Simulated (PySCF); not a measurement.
**One shape, several levels: LiF (SMILES [Li][F])**

Wanted: a comparison of 4 runs (UPBE0/STO-3G, r2SCAN/STO-3G, CCSDT/STO-3G, FCI/STO-3G) of LiF. Input form: a Python script.

The results are computed with PySCF 2.14.0.

**What is known from experiment.**

These values describe the gas-phase molecule, not the rock-salt crystal, and are taken from reference works.

Molecular spectroscopy gives a harmonic wavenumber ωe of 910.3 cm⁻¹ and a rotational constant Be of 1.345 cm⁻¹ for the X ¹Σ⁺ ground state [9]. Both fit the common isotopologue ⁷Li¹⁹F; with ⁶Li the first would be about 6% higher and the second about 12% higher. The counterpart of ωe is a computed harmonic wavenumber, not an anharmonic fundamental.

For the structure, one compilation gives an equilibrium distance of 1.56 Å [7] and another a bond length of 1.564 Å [8]. The second figure also follows from Be with the masses of ⁷Li and ¹⁹F.

The electric dipole moment is given as 6.3 D [2], 6.33 D [3] and 21.11 × 10⁻³⁰ C m [1]. The last two are the same value in different units, to within rounding.

In thermochemistry, the bond energy is put at 135.8 kcal/mol [4], 138 kcal/mol [6] and 573 kJ/mol [5], the last falling between the other two. These energies refer to separation into neutral atoms, although the molecule is strongly ionic near its equilibrium distance. Their spread of about 2 kcal/mol makes them a coarse test of a calculation.

For the gas-phase reaction Li + HF → LiF + H, the energy change is −0.95 kcal/mol with zero-point energy included and +3.50 kcal/mol without it [10]. The sign changes because the stiff vibration of HF holds much more zero-point energy than that of LiF. A difference of bare electronic energies therefore belongs beside the positive value.

Sources

[1] a printed reference work, on ionic bonding in gas-phase alkali halide molecules
[2] a printed reference work, on supercell quantum mechanical methods for crystal defects
[3] a printed reference work, on bond lengths and dipole moments of small molecules
[4] a printed reference work, on bonding in heteronuclear diatomic molecules
[5] a printed reference work, on melting points, boiling points and bond dissociation energies
[6] a printed reference work, on polar covalence and bond energies of gaseous halides
[7] a printed reference work, on thermodynamic properties and molecular dipole moments tables
[8] a printed reference work, on calculated and experimental geometries of small molecules
[9] a printed reference work, on spectroscopic constants of diatomic molecules
[10] a printed reference work, on ab initio potential surface of lithium-hydrogen fluoride reaction

This is context; the session makes no direct comparison.

## 1. The system as given

LiF: 2 atoms, total charge 0, spin state singlet. SMILES: `[Li][F]`. The Li1–F2 distance was set to 2.807 Å, away from the relaxed value.

## 2. A single-point energy at UPBE0/STO-3G (run 1)

Input file run.py:

```python
from pyscf import gto, dft

mol = gto.M(
    atom=[
    ('Li', (-1.727512, 0.567760, -0.896867)),
    ('F', (0.664430, -0.218370, 0.344950)),
],
    basis='sto-3g',
    verbose=3,
    charge=0,
    max_memory=1860,
)

ks = dft.UKS(mol, xc='pbe0')
ks.conv_tol = 1e-10
ks.grids.level = 5
ks.kernel()
if not ks.converged:
    ks = ks.newton().run(ks.mo_coeff, ks.mo_occ)
for _ in range(3):
    mo, _, stable, _ = ks.stability(return_status=True)
    if stable:
        break
    ks.kernel(ks.make_rdm1(mo, ks.mo_occ))

etot = ks.e_tot
print('E(%s) = %.9f' % ('PBE0', etot))
```

On the command line:

```
$ OMP_NUM_THREADS=1 python run.py
```

Log:

```text
WARN: HOMO 0.00817990102881827 >= LUMO 0.00818196551640777

converged SCF energy = -105.552721673078  <S^2> = 6.1585403e-11  2S+1 = 1
<class 'pyscf.dft.uks.UKS'> wavefunction has an internal instability

WARN: HOMO 0.0173554214403414 >= LUMO 0.0123833633136744

converged SCF energy = -105.572993305706  <S^2> = 0.74424833  2S+1 = 1.99424
<class 'pyscf.dft.uks.UKS'> wavefunction has an internal instability
converged SCF energy = -105.574022081493  <S^2> = 0.80362195  2S+1 = 2.0529218
<class 'pyscf.dft.uks.UKS'> wavefunction is stable in the internal stability analysis
E(PBE0) = -105.574022081
```

It took 15 s on 1 thread of Intel Xeon Platinum 8259CL at 2.50GHz (Skylake/Cascade Lake), shared host; peak memory 0.27 GiB.

## 3. The energy at r2SCAN/STO-3G (run 2)

Input file calc.py:

```python
from pyscf import gto, dft

molecule = gto.M(
    atom='''
Li    -3.264525     1.072911    -1.694833
F      1.255591    -0.412659     0.651861
''',
    unit='bohr',
    max_memory=1860,
    verbose=3,
    charge=0,
    spin=0,
    basis='sto-3g',
)

ks = dft.RKS(molecule)
ks.xc = 'r2scan'
ks.grids.level = 5
ks.conv_tol = 1e-10
ks.kernel()
if not ks.converged:
    ks = ks.newton().run(ks.mo_coeff, ks.mo_occ)

energy = ks.e_tot
print('E = %.10f Eh' % energy)
```

On the command line:

```
$ OMP_NUM_THREADS=1 python calc.py
```

Log:

```text
converged SCF energy = -105.631869300671
E = -105.6318693007 Eh
```

It took 5.7 s on 1 thread of Intel Xeon Platinum 8259CL at 2.50GHz (Skylake/Cascade Lake), shared host; peak memory 0.15 GiB.

Run 3 isn't shown in full; the table further down has it.

## 4. The energy at FCI/STO-3G (run 4)

Input file run.py:

```python
from pyscf import gto, mcscf
from pyscf import fci

mol = gto.M(
    atom='''
Li  -1.727512   0.567760  -0.896867
F    0.664430  -0.218370   0.344950
''',
    max_memory=1860,
    verbose=4,
    basis='sto-3g',
)

mf = mol.RHF()
mf.conv_tol = 1e-10
mf.kernel()
if not mf.converged:
    mf = mf.newton().run(mf.mo_coeff, mf.mo_occ)

cas = mcscf.CASCI(mf, mf.mo_coeff.shape[-1] - 1, (mol.nelec[0] - 1, mol.nelec[1] - 1))  # full CI above the frozen core
cas.fcisolver = fci.direct_spin0.FCI(mol)  # even spin states alone
cas.kernel()
print('<S^2> = %.4f' % cas.fcisolver.spin_square(cas.ci, cas.ncas, cas.nelecas)[0])
etot = cas.e_tot
print(f'total energy: {etot:.8f} hartree')
```

On the command line:

```
$ OMP_NUM_THREADS=1 python run.py
```

Log:

```text
PySCF version 2.14.0

[INPUT] num. atoms = 2
[INPUT] num. electrons = 12
[INPUT] charge = 0
[INPUT] spin (= nelec alpha-beta = 2S) = 0
[INPUT] symmetry False subgroup None
[INPUT] Mole.unit = angstrom
[INPUT] Symbol           X                Y                Z      unit          X                Y                Z       unit  Magmom
[INPUT]  1 Li    -1.727512000000   0.567760000000  -0.896867000000 AA   -3.264524556900   1.072910904483  -1.694833000160 Bohr   0.0
[INPUT]  2 F      0.664430000000  -0.218370000000   0.344950000000 AA    1.255590728945  -0.412659493821   0.651861026669 Bohr   0.0

nuclear repulsion = 5.08932935660702
number of shells = 6
number of NR pGTOs = 30
number of NR cGTOs = 10
basis = sto-3g
ecp = {}

******** <class 'pyscf.scf.hf.RHF'> ********
method = RHF
initial guess = minao
damping factor = 0
level_shift factor = 0
DIIS = <class 'pyscf.scf.diis.CDIIS'>
diis_start_cycle = 1
diis_space = 8
diis_damp = 0
SCF conv_tol = 1e-10
SCF conv_tol_grad = None
SCF max_cycles = 50
direct_scf = True
direct_scf_tol = 1e-13
Set gradient conv threshold to 1e-05
Initial guess from minao.
init E= -104.786424946586
  HOMO = -0.52459233292512  LUMO = -0.0622528714278572  gap/eV = 12.58090
cycle= 1 E= -105.000903969661  delta_E= -0.214  |g|= 0.256  |ddm|= 1.27

WARN: HOMO 0.0717469359685285 == LUMO 0.0717469359685289

cycle= 2 E= -98.9625473092207  delta_E= 6.04  |g|= 3.49  |ddm|= 4.33
  HOMO = -0.0123625247075457  LUMO = 0.0119573171831941  gap/eV = 0.66178
cycle= 3 E= -105.151390379678  delta_E= -6.19  |g|= 0.156  |ddm|=  3.8
  HOMO = -0.132399761537146  LUMO = 0.0315446107537354  gap/eV = 4.46115
cycle= 4 E= -105.171869643375  delta_E= -0.0205  |g|= 0.0691  |ddm|= 0.283
  HOMO = -0.205935167852797  LUMO = 0.0549752374508586  gap/eV = 7.09973
cycle= 5 E= -105.184389488142  delta_E= -0.0125  |g|= 0.0199  |ddm|= 0.402
  HOMO = -0.174343848870406  LUMO = 0.052199154488616  gap/eV = 6.16455
cycle= 6 E= -105.185084257689  delta_E= -0.000695  |g|= 0.016  |ddm|= 0.163
  HOMO = -0.181969638931731  LUMO = 0.0523752536958964  gap/eV = 6.37685
cycle= 7 E= -105.185294873684  delta_E= -0.000211  |g|= 0.00363  |ddm|= 0.048
  HOMO = -0.185143814884166  LUMO = 0.0531596335401074  gap/eV = 6.48457
cycle= 8 E= -105.185308008551  delta_E= -1.31e-05  |g|= 0.00182  |ddm|= 0.0198
  HOMO = -0.185543074419678  LUMO = 0.0530507887231431  gap/eV = 6.49247
cycle= 9 E= -105.18531157062  delta_E= -3.56e-06  |g|= 0.000143  |ddm|= 0.00684
  HOMO = -0.185588660753681  LUMO = 0.0530747041835629  gap/eV = 6.49436
cycle= 10 E= -105.185311594157  delta_E= -2.35e-08  |g|= 2.26e-05  |ddm|= 0.000555
  HOMO = -0.185589255791592  LUMO = 0.0530753106487589  gap/eV = 6.49439
cycle= 11 E= -105.185311594979  delta_E= -8.22e-10  |g|= 6.5e-06  |ddm|= 0.000125
  HOMO = -0.185588350886489  LUMO = 0.0530746449913532  gap/eV = 6.49435
cycle= 12 E= -105.185311595058  delta_E= -7.91e-11  |g|= 1.31e-06  |ddm|= 4.11e-05
  HOMO = -0.185587684663921  LUMO = 0.0530746271105501  gap/eV = 6.49433
Extra cycle  E= -105.185311595059  delta_E= -1.26e-12  |g|= 9.12e-07  |ddm|= 6.2e-06
converged SCF energy = -105.185311595059

******** <class 'pyscf.mcscf.casci.CASCI'> ********
CAS (5e+5e, 9o), ncore = 1, nvir = 0
natorb = False
canonicalization = True
sorting_mo_energy = False
******** <class 'pyscf.fci.direct_spin0.FCISolver'> ********
max. cycles = 100
conv_tol = 1e-10
davidson only = False
linear dependence = 1e-14
level shift = 0.001
max iter space = 12
nroots = 1
pspace_size = 400
spin = None
Density matrix diagonal elements [1.99983863 1.99904241 1.9869307  1.9869307  1.3668178  0.43312345
 0.01301226 0.01301226 0.2012918 ]
CASCI converged
CASCI E = -105.315971460388  E(CI) = -34.6236003662544  S^2 = 0.0000000
<S^2> = 0.0000
total energy: -105.31597146 hartree
```

Run time: 1.2 s. Hardware: 1 thread of Intel Xeon Platinum 8259CL at 2.50GHz (Skylake/Cascade Lake), shared host; peak memory 0.12 GiB.

## 5. Overview of the runs

| run | level | follow instability | integration grid | frozen core orbitals | energy (Eh) | dipole moment (D) of the reference | HOMO energy (eV) | LUMO energy (eV) | wall time |
| --- | --- | --- | --- | --- | --- | --- | --- | --- | --- |
| 1 | UPBE0/STO-3G | yes | 5 | – | -105.574022 | 0.92 | -2.96 | -0.61 | 15 s |
| 2 | r2SCAN/STO-3G | – | 5 | – | -105.631869 | 4.21 | -1.36 | -1.10 | 5.7 s |
| 3 | CCSDT/STO-3G | – | – | 1 | -105.315848 | 5.74 | -5.05 | 1.44 | 1.4 s |
| 4 | FCI/STO-3G | – | – | 1 | -105.315971 | 5.74 | -5.05 | 1.44 | 1.2 s |

## 6. What came out

| quantity | value |
| --- | --- |
| run 4: total energy | -105.31597 Eh |
| run 4: dipole moment (Hartree–Fock density) | 5.74 D |
| run 4: HOMO energy (Hartree–Fock orbitals) | -5.05 eV |
| run 4: LUMO energy (Hartree–Fock orbitals) | 1.44 eV |
| run 4: HOMO–LUMO gap (Hartree–Fock orbitals) | 6.49 eV |
| run 4: correlation energy (1 core orbital frozen) | -130.7 mEh |

Against full CI in this basis: CCSDT +0.1 mEh. Totals of different functionals can't be ranked against each other. In run 3 the T1 diagnostic is large, so a single reference may not serve. In runs 1, 2, 3, 4 the basis is minimal, so dipoles, gaps and forces are rough. Spin contamination of the reference: run 1 ⟨S²⟩ = 0.80. Values this far off mean a mixture of spin states, so those rows aren't the state named. All runs together took 23 s, the longest 15 s.
